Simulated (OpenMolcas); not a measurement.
# BLYP/6-31G run of GeO (SMILES [O]=[Ge])

What is the vertical ionisation energy of GeO at BLYP/6-31G? 

The results are computed with OpenMolcas 26.06.

**Experimental background.**

Germanium monoxide is a closed-shell diatomic with ten valence electrons, isovalent with CO and SiO, and it has a short, strong and polar multiple bond.

The equilibrium Ge–O distance in the X ¹Σ⁺ ground state, compiled from spectroscopy, is 1.625 Å [2]. Two other reference works give 1.651 Å [3] and 1.650 Å [4] for the gaseous molecule. These are old values, too long by about 0.03 Å, and the shorter distance is the one to set beside a computed equilibrium geometry.

The harmonic wavenumber ωₑ of the ground state is 986.49 cm⁻¹, also a compiled spectroscopic value [2]. The observed stretching fundamental of ⁷⁴Ge¹⁶O in an inert gas matrix is 973 cm⁻¹ [5]. The two are different quantities: anharmonicity lowers the fundamental by roughly 9 cm⁻¹, and the matrix can shift it further. A harmonic calculation therefore belongs beside ωₑ.

For the strength of the bond, reference works give 669 kJ/mol [6] and, in an older compilation, a dissociation energy of 6.89 eV [7]; on a common scale they differ by about 4 kJ/mol. Both are somewhat higher than the later accepted value of roughly 660 kJ/mol. The polarity of the bond appears in a total dipole moment of 3.282 D for the gaseous molecule [1].

The compiled standard entropy of the gas, 219.91 J/(mol K) [8], is an old value, lower than later tables by about 4 J/(mol K).

Sources

[1] a printed reference work, on electric dipole moments of small molecules
[2] a printed reference work, on spectroscopic constants of ground-state diatomic molecules
[3] a printed reference work, on bond energies and lengths of gaseous monoxides
[4] a printed reference work, on bond properties of heteronuclear diatomic molecules
[5] a printed reference work, on vibrational frequencies of diatomic molecules and radicals
[6] a printed reference work, on melting points, boiling points and bond dissociation energies
[7] a printed reference work, on electron affinities and diatomic molecule dissociation energies
[8] a printed reference work, on germanium electrode potentials and thermodynamic data

This is context; the session makes no direct comparison.

## 1. The molecule

The species is GeO (2 atoms), meant as a singlet with charge 0. SMILES: `[O]=[Ge]`. The coordinates come from a PBE0-D4/def2-TZVP relaxation.

Bond lengths: O1–Ge2 1.623 Å.

## 2. A single-point energy at BLYP/6-31G

Input file job.input:

```
* GeO Kohn-Sham DFT
>>> EXPORT MOLCAS_PRINT=2
&GATEWAY
BASLIB=$CurrDir
COORD
2
bohr
O      0.00000000     0.00000000    -0.04353929
Ge     0.00000000     0.00000000     3.02267363
BASIS=6-31G
GROUP=NoSym
&SEWARD
&SCF
KSDFT=BLYP
PRORBITALS=0
```

The basis set 6-31G is read from a file made from the Basis Set Exchange's data (not shown).

Launch:

```
$ export MOLCAS_MEM=1860
$ pymolcas job.input > job.log
```

Standard output:

```text
--- Start Module: gateway ---
[...]
--- Stop Module: gateway /rc=_RC_ALL_IS_WELL_ ---
--- Start Module: seward ---
[...]
      Basis functions           36
--- Stop Module: seward /rc=_RC_ALL_IS_WELL_ ---
--- Start Module: scf ---
[...]
       Convergence after  12 Iterations
[...]
::    Total KS-DFT energy                           -2151.9133640529
[...]
      Total spin, S                                     0.0000000000
[...]
      Total electronic charge=   40.000000
      Total            charge=   -0.000000
[...]
      Dipole Moment (debye):
      Origin of the operator (angstrom)=    0.0000    0.0000    1.3109
                   X= -1.9891E-15               Y= -1.8102E-15               Z=  2.7628E+00           Total=  2.7628E+00
      Quadrupole Moment (debye*angstrom):
[...]
--- Stop Module: scf /rc=_RC_ALL_IS_WELL_ ---
[...]
```

Wall time 2.3 s (1 thread of Arm Neoverse V2, shared host); peak memory 0.37 GiB.

## 3. The doublet cation at the same level

Input file job.inp:

```
&GATEWAY
  BasLib=$CurrDir
  Coord
  2
  bohr
  O      0.00000000     0.00000000    -0.04353929
  Ge     0.00000000     0.00000000     3.02267363
  Basis=6-31G
  Group=NoSym

&SEWARD

&SCF
  UHF
  Charge=1
  Spin=2
  KSDFT=BLYP
  PrOrbitals=0
```

The basis set 6-31G is read from a file made from the Basis Set Exchange's data (not shown).

Launch:

```
$ export MOLCAS_MEM=1860
$ pymolcas job.inp > job.log
```

Standard output:

```text
--- Start Module: gateway ---
[...]
--- Stop Module: gateway /rc=_RC_ALL_IS_WELL_ ---
--- Start Module: seward ---
[...]
      Basis functions           36
--- Stop Module: seward /rc=_RC_ALL_IS_WELL_ ---
--- Start Module: scf ---
[...]
       Convergence after  16 Iterations
[...]
::    Total KS-DFT energy                           -2151.5151391512
[...]
      Total spin, S                                     0.5021246938
[...]
      Total electronic charge=   39.000000
      Total            charge=    1.000000
[...]
      Dipole Moment (debye):
      Origin of the operator (angstrom)=    0.0000    0.0000    1.3109
                   X=  3.8239E-15               Y=  4.2989E-15               Z=  2.7703E+00           Total=  2.7703E+00
      Center of Charge (angstrom)
[...]
--- Stop Module: scf /rc=_RC_ALL_IS_WELL_ ---
[...]
```

Run time: 3 s. Hardware: 1 thread of Arm Neoverse V2, shared host; peak memory 0.37 GiB.

## 4. What came out

At BLYP/6-31G:

```
                                          quantity           value
                         singlet GeO: total energy  -2151.91336 Eh
                        singlet GeO: dipole moment          2.76 D
                          singlet GeO: HOMO energy        -6.91 eV
                          singlet GeO: LUMO energy        -2.61 eV
                        singlet GeO: HOMO–LUMO gap         4.29 eV
                      doublet cation: total energy  -2151.51514 Eh
doublet cation: HOMO energy (highest over α and β)       -15.64 eV
 doublet cation: LUMO energy (lowest over α and β)       -14.82 eV
                              doublet cation: ⟨S²⟩           0.754
vertical ionisation energy (to the doublet cation)       10.836 eV
```

In words: Removing an electron at fixed nuclei costs 10.84 eV (250 kcal/mol). The negative HOMO energy of the first species, 6.91 eV, lies 3.93 eV below that difference.
